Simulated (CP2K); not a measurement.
# SOF2 (thionyl fluoride) at r2SCAN/aug-cc-pVDZ, part 2 of 2

CP2K 2026.2. The steps go on from the part before.

## 3. The doublet cation, same level

The input, mol.inp:

```
&FORCE_EVAL
   METHOD QUICKSTEP
   &DFT
      BASIS_SET_FILE_NAME ./aug_cc_pvdz.basis
      POTENTIAL_FILE_NAME POTENTIAL
      CHARGE 1
      MULTIPLICITY 2
      SPIN_POLARIZED T
      &QS
         METHOD GAPW
         EPS_DEFAULT 1.0E-10
      &END
      # real-space grids
      &MGRID
         CUTOFF 280
         REL_CUTOFF 50
         NGRIDS 4
      &END
      &POISSON
         PERIODIC NONE
         POISSON_SOLVER MULTIPOLE
      &END
      &SCF
         SCF_GUESS ATOMIC
         EPS_SCF 1.0E-06
         MAX_SCF 50
         &OT
            MINIMIZER DIIS
            PRECONDITIONER FULL_ALL
         &END
         &OUTER_SCF
            EPS_SCF 1.0E-06
            MAX_SCF 10
         &END
      &END
      &XC
         &XC_FUNCTIONAL
            &MGGA_X_R2SCAN
            &END
            &MGGA_C_R2SCAN
            &END
         &END
      &END
      # extra output
      &PRINT
         &MOMENTS
            PERIODIC F
            REFERENCE COM
            MAX_MOMENT 1
         &END
         &MO_CUBES
            NLUMO 1
            NHOMO -1
            WRITE_CUBE F
         &END
         &LOWDIN ON
         &END
         &HIRSHFELD OFF
         &END
      &END
   &END
   # atoms, cell and kinds
   &SUBSYS
      &CELL
         ABC 10.7 9.8 10.9
         PERIODIC NONE
      &END
      &COORD
         O      6.378400     4.786800     4.309550
         S      5.294700     4.294000     5.081650
         F      4.321600     5.524400     5.327750
         F      5.789300     4.275600     6.590450
      &END
      &KIND O
         BASIS_SET aug-cc-pVDZ
         POTENTIAL ALL
         LEBEDEV_GRID 194
         RADIAL_GRID 100
      &END
      &KIND S
         BASIS_SET aug-cc-pVDZ
         POTENTIAL ALL
         LEBEDEV_GRID 194
         RADIAL_GRID 100
      &END
      &KIND F
         BASIS_SET aug-cc-pVDZ
         POTENTIAL ALL
         LEBEDEV_GRID 194
         RADIAL_GRID 100
      &END
   &END
&END
&GLOBAL
   PROJECT mol
   RUN_TYPE ENERGY
   PRINT_LEVEL MEDIUM
&END
```

Command:

```sh
$ OMP_NUM_THREADS=1 cp2k.psmp mol.inp > mol.out
```

The program printed:

```text
CP2K| version string:                                       CP2K version 2026.2
 CP2K| Input file name                                                   mol.inp

 GLOBAL| Basis set file name                                 ./aug_cc_pvdz.basis
 GLOBAL| Potential file name                                           POTENTIAL
 GLOBAL| Coordinate file name                                      __STD_INPUT__
 GLOBAL| Method name                                                        CP2K
 GLOBAL| Project name                                                        mol
 GLOBAL| Run type                                                         ENERGY
 GLOBAL| FFT library                                                       FFTW3
 GLOBAL| Diagonalization library                                       ScaLAPACK
 GLOBAL| Global print level                                               MEDIUM
 GLOBAL| Total number of message passing processes                             1
 GLOBAL| Number of threads for this process                                    1
 GLOBAL| CPU model name                                                  UNKNOWN

 CELL| Volume [angstrom^3]:                                          1142.974000
 CELL| Vector a [angstrom]:      10.700     0.000     0.000   |a| =    10.700000
 CELL| Vector b [angstrom]:       0.000     9.800     0.000   |b| =     9.800000
 CELL| Vector c [angstrom]:       0.000     0.000    10.900   |c| =    10.900000
 CELL| Angle (b,c), alpha [degree]:                                    90.000000
 CELL| Angle (a,c), beta  [degree]:                                    90.000000
 CELL| Angle (a,b), gamma [degree]:                                    90.000000
 CELL| Numerically orthorhombic:                                             YES
 CELL| Periodicity                                                          NONE

 GENERATE|  Preliminary Number of Bonds generated:                             0
 GENERATE|  Achieved consistency in connectivity generation.

 PW_GRID| Information for grid number                                          1
 PW_GRID| Cutoff [a.u.]                                                     26.8
 PW_GRID| spherical cutoff:                                                   NO
 PW_GRID|   Bounds   1              0      49                Points:          50
 PW_GRID|   Bounds   2              0      49                Points:          50
 PW_GRID|   Bounds   3              0      49                Points:          50
 PW_GRID| Volume element (a.u.^3)  0.6171E-01     Volume (a.u.^3)      7713.1710
 PW_GRID| Grid span                                                    HALFSPACE

 DFT| Spin unrestricted (spin-polarized) Kohn-Sham calculation               UKS
 DFT| Multiplicity                                                             2
 DFT| Number of spin states                                                    2
 DFT| Charge                                                                   1
 DFT| Self-interaction correction (SIC)                                       NO
 DFT| Cutoffs: density                                              1.000000E-10
 DFT|          gradient                                             1.000000E-10
 DFT|          tau                                                  1.000000E-10
 DFT|          cutoff_smoothing_range                               0.000000E+00
 DFT| XC density smoothing                                                  NONE
 DFT| XC derivatives                                                          PW

 FUNCTIONAL| MGGA_X_R2SCAN:
 FUNCTIONAL| {scale=1.000, spin-polarized}
 FUNCTIONAL| MGGA_C_R2SCAN:
 FUNCTIONAL| {scale=1.000, spin-polarized}

 QS| Method:                                                                GAPW
 QS| Density plane wave grid type                        NON-SPHERICAL FULLSPACE
 QS| Number of grid levels:                                                    4
 QS| Density cutoff [a.u.]:                                                140.0
 QS| Multi grid cutoff [a.u.]: 1) grid level                               140.0
 QS|                           2) grid level                                46.7
 QS|                           3) grid level                                15.6
 QS|                           4) grid level                                 5.2
 QS| Grid level progression factor:                                          3.0
 QS| Relative density cutoff [a.u.]:                                        25.0
 QS| Interaction thresholds: eps_pgf_orb:                                1.0E-05
 QS|                         eps_filter_matrix:                          0.0E+00
 QS|                         eps_core_charge:                            1.0E-12
 QS|                         eps_rho_gspace:                             1.0E-10
 QS|                         eps_rho_rspace:                             1.0E-10
 QS|                         eps_gvg_rspace:                             1.0E-05
 QS|                         eps_ppl:                                    1.0E-02
 QS|                         eps_ppnl:                                   1.0E-07
 QS| GAPW|      One center basis from orbital basis primitives
 QS| GAPW|                   eps_fit:                                    1.0E-04
 QS| GAPW|                   eps_iso:                                    1.0E-12
 QS| GAPW|                   eps_svd:                                    1.0E-08
 QS| GAPW|                   eps_cpc:                                    1.0E-10
 QS| GAPW|   atom-r-grid: quadrature:                                     GC_LOG
 QS| GAPW|      atom-s-grid:  max l :                                          4
[... 215 lines left out ...]
                                        Band Energy ::          -40.633506884527
[... 3 lines left out ...]
                                        Core Energy ::         -102.956409295291
[... 23 lines left out ...]
                  Iteration          Convergence                     Energy [au]
[... 10 lines left out ...]
                                     Kinetic Energy ::          396.875254684209
[... 3 lines left out ...]
                                          XC Energy ::          -24.158017588827
[... 34 lines left out ...]
 Energy components [Hartree]           Total Energy ::          -99.057809258921
[... 2 lines left out ...]
                                   Potential Energy ::         -198.014759387079
[... 3 lines left out ...]
                                     Coulomb Energy ::           49.453723469335
[... 52 lines left out ...]
  Decoupling Energy:                                               0.0861418127
[... 5 lines left out ...]
  Decoupling Energy:                                               0.0841284720
[... 5 lines left out ...]
  Decoupling Energy:                                               0.0832867733
[... 5 lines left out ...]
  Decoupling Energy:                                               0.0828247592
[... 5 lines left out ...]
  Decoupling Energy:                                               0.0828835984
[... 5 lines left out ...]
  Decoupling Energy:                                               0.0829375619
[... 5 lines left out ...]
  Decoupling Energy:                                               0.0828941790
[... 5 lines left out ...]
  Decoupling Energy:                                               0.0828905483
[... 5 lines left out ...]
  Decoupling Energy:                                               0.0828908427
[... 5 lines left out ...]
  Decoupling Energy:                                               0.0829018032
[... 5 lines left out ...]
  Decoupling Energy:                                               0.0829002866
[... 5 lines left out ...]
  Decoupling Energy:                                               0.0829087764
[... 5 lines left out ...]
  Decoupling Energy:                                               0.0829177996
[... 5 lines left out ...]
  Decoupling Energy:                                               0.0829345383
[... 5 lines left out ...]
  Decoupling Energy:                                               0.0829389111
[... 5 lines left out ...]
  Decoupling Energy:                                               0.0829490327
[... 5 lines left out ...]
  Decoupling Energy:                                               0.0829333348
[... 15 lines left out ...]
  Exchange-correlation energy:                                -15.35183451774867
[... 19 lines left out ...]
  Step     Update method      Time    Convergence         Total energy    Change
[... 5 lines left out ...]
  Decoupling Energy:                                               0.0829848789
[... 5 lines left out ...]
  Decoupling Energy:                                               0.0830202001
[... 5 lines left out ...]
  Decoupling Energy:                                               0.0830793554
[... 5 lines left out ...]
  Decoupling Energy:                                               0.0831012750
[... 5 lines left out ...]
  Decoupling Energy:                                               0.0830815706
[... 5 lines left out ...]
  Decoupling Energy:                                               0.0830948324
[... 5 lines left out ...]
  Decoupling Energy:                                               0.0830876570
[... 5 lines left out ...]
  Decoupling Energy:                                               0.0830865788
[... 5 lines left out ...]
  Decoupling Energy:                                               0.0830865072
[... 2 lines left out ...]
  *** SCF run converged in    27 steps ***

  Electronic density on regular grids:        -26.1717988834       14.8282011166
  Core density on regular grids:               42.0000000000        0.0000000000
  Hard and soft densities (Lebedev):          -75.2952052027      -60.4670067846
  Total Rho_soft + Rho1_hard - Rho1_soft      -40.9999973016
  Total charge density (r-space):               1.0000026984
  Total Rho_soft + Rho0_soft (g-space):         1.0000024216

  Overlap energy of the core charge distribution:               0.00000183903925
  Self energy of the core charge distribution:               -453.98039172630496
  Core Hamiltonian energy:                                   -244.61687807961724
  Hartree energy:                                              67.33887356919251
  Exchange-correlation energy:                                -15.35389455064275

  GAPW| Exc from hard and soft atomic rho1:                   -39.33287610250103
  GAPW| local Eh = 1 center integrals:                         13.43657919790970

  Total energy:                                              -672.50858585292440

  outer SCF iter =    2 RMS gradient =   0.76E-06 energy =       -672.5085858529
  outer SCF loop converged in   2 iterations or   77 steps

  Integrated spin density:                                          1.0000024196
  Integrated absolute spin density:                                 1.1614335311
  Ideal and single determinant S**2 :                    0.750000       0.759506

 !-----------------------------------------------------------------------------!
                     Mulliken Population Analysis

 #  Atom  Element  Kind  Atomic population (alpha,beta) Net charge  Spin moment
       1     O        1         4.423379     3.846334    -0.269713     0.577045
       2     S        2         7.175069     6.965186     1.859745     0.209883
       3     F        3         4.700429     4.594219    -0.294648     0.106211
       4     F        3         4.701123     4.594261    -0.295384     0.106861
 # Total charge and spin       21.000000    20.000000     1.000000     1.000000

 !-----------------------------------------------------------------------------!

 LOWDIN POPULATION ANALYSIS

 #  Atom  Element  Kind  Atomic population (alpha,beta) Net charge  Spin moment
       1     O        1         4.410347     3.884795    -0.295142     0.525552
       2     S        2         7.265552     7.018471     1.715977     0.247081
       3     F        3         4.661959     4.548478    -0.210437     0.113481
       4     F        3         4.662142     4.548257    -0.210398     0.113885
 # Total charge and spin       21.000000    20.000000     1.000000     1.000000

 ELECTRIC/MAGNETIC MOMENTS
  Reference Point [Bohr]             10.18663789      8.79321619     10.06376146
  Charges
    Electronic=    -41.00000000    Core=    42.00000000    Total=     1.00000000
  Dipoles are based on the traditional operator.
  Dipole moment [Debye]
    X= -0.4948145E+00 Y= -0.1626019E+01 Z= -0.1041751E+01  Total=      1.9934956

  Eigenvalues of the occupied subspace spin            1
 ---------------------------------------------
     -89.15607466    -24.87719169    -24.87695577    -19.40194754
      -8.42796208     -6.37444640     -6.37406343     -6.37036093
      -1.57209391     -1.50684919     -1.43236781     -1.01298755
      -0.86882977     -0.85012015     -0.81718203     -0.75030946
      -0.73481570     -0.70296353     -0.70239570     -0.67498090
      -0.66248943
 Fermi Energy [eV] :  -18.027254

  Eigenvalues of the occupied subspace spin            2
 ---------------------------------------------
     -89.15463528    -24.87230108    -24.87208549    -19.38438919
      -8.42670546     -6.37348622     -6.37301670     -6.36663241
      -1.56213591     -1.49602150     -1.40100748     -0.99152958
      -0.85754989     -0.82370416     -0.79975700     -0.73614924
      -0.72388470     -0.69841076     -0.67628783     -0.66385260
 Fermi Energy [eV] :  -18.064348

  Using OT eigensolver for additional unoccupied orbitals spin            1
  Lowest Eigenvalues of the unoccupied subspace spin            1
 -----------------------------------------------------
 OT| Eigensolver reached convergence in 197 iterations
      -0.38653434

  Using OT eigensolver for additional unoccupied orbitals spin            2
  Lowest Eigenvalues of the unoccupied subspace spin            2
 -----------------------------------------------------
 WARNING : did not converge in ot_eigensolver
 number of iterations          299  exceeded maximum
 current gradient / target gradient   1.1319440513663967E-005  /    1.0000000000000001E-005
      -0.58748352

 HOMO - LUMO gap [eV] :    7.509120
 HOMO - LUMO gap [eV] :    2.078108

 ENERGY| Total FORCE_EVAL ( QS ) energy [hartree]           -672.508585852924398

 MEMORY| Estimated peak process memory [MiB]                                 880

 -------------------------------------------------------------------------------
 ----                             MULTIGRID INFO                            ----
 -------------------------------------------------------------------------------
 count for grid        1:          87464          cutoff [a.u.]          140.00
 count for grid        2:           5474          cutoff [a.u.]           46.67
 count for grid        3:           3012          cutoff [a.u.]           15.56
 count for grid        4:            346          cutoff [a.u.]            5.19
 total gridlevel count  :          96296

 -------------------------------------------------------------------------------
 -                                                                             -
 -                                T I M I N G                                  -
 -                                                                             -
 -------------------------------------------------------------------------------
 SUBROUTINE                       CALLS  ASD         SELF TIME        TOTAL TIME
                                MAXIMUM       AVERAGE  MAXIMUM  AVERAGE  MAXIMUM
 CP2K                                 1  1.0    0.013    0.013  220.014  220.014
 qs_energies                          1  2.0    0.000    0.000  219.695  219.695
 scf_env_do_scf                       1  3.0    0.000    0.000  217.833  217.833
 scf_env_do_scf_inner_loop           77  4.0    0.005    0.005  212.683  212.683
 qs_ks_update_qs_env                 79  5.0    0.001    0.001  189.388  189.388
 rebuild_ks_matrix                   77  6.0    0.000    0.000  189.382  189.382
 qs_ks_build_kohn_sham_matrix        77  7.0    0.011    0.011  189.382  189.382
 qs_vxc_create                       77  8.0    0.001    0.001  101.883  101.883
 xc_vxc_pw_create                    77  9.0    0.961    0.961  101.882  101.882
 xc_rho_set_and_dset_create          77 10.0    0.919    0.919   78.245   78.245
 xc_functional_eval                1386 10.1    0.008    0.008   73.970   73.970
 libxc_lsd_eval                    1386 11.1   73.944   73.944   73.962   73.962
 fft_wrap_pw1pw2                   4024 10.0    0.053    0.053   66.010   66.010
 fft_wrap_pw1pw2_140               2164 11.5    0.504    0.504   63.104   63.104
 calculate_vxc_atom                  77  8.0    3.192    3.192   54.038   54.038
 -------------------------------------------------------------------------------

 -------------------------------------------------------------------------------
```

Run time: 3.7 min. Hardware: 1 thread of Arm Neoverse V2, shared host; peak memory 0.86 GiB.

## 4. Results

What follows sums up all 2 parts.

At r2SCAN/aug-cc-pVDZ:

| quantity | value |
| --- | --- |
| singlet SOF2: total energy | -672.95928 Eh |
| singlet SOF2: dipole moment | 1.59 D |
| singlet SOF2: HOMO energy | -8.46 eV |
| singlet SOF2: LUMO energy | -2.07 eV |
| singlet SOF2: HOMO–LUMO gap | 6.39 eV |
| doublet cation: total energy | -672.50859 Eh |
| doublet cation: HOMO energy (highest over α and β) | -18.03 eV |
| doublet cation: LUMO energy (lowest over α and β) | -15.99 eV |
| doublet cation: ⟨S²⟩ | 0.760 |
| vertical ionisation energy (to the doublet cation) | 12.264 eV |

What this shows: Removing an electron at fixed nuclei costs 12.26 eV (283 kcal/mol). The negative HOMO energy of the first species, 8.46 eV, lies 3.80 eV below that difference.
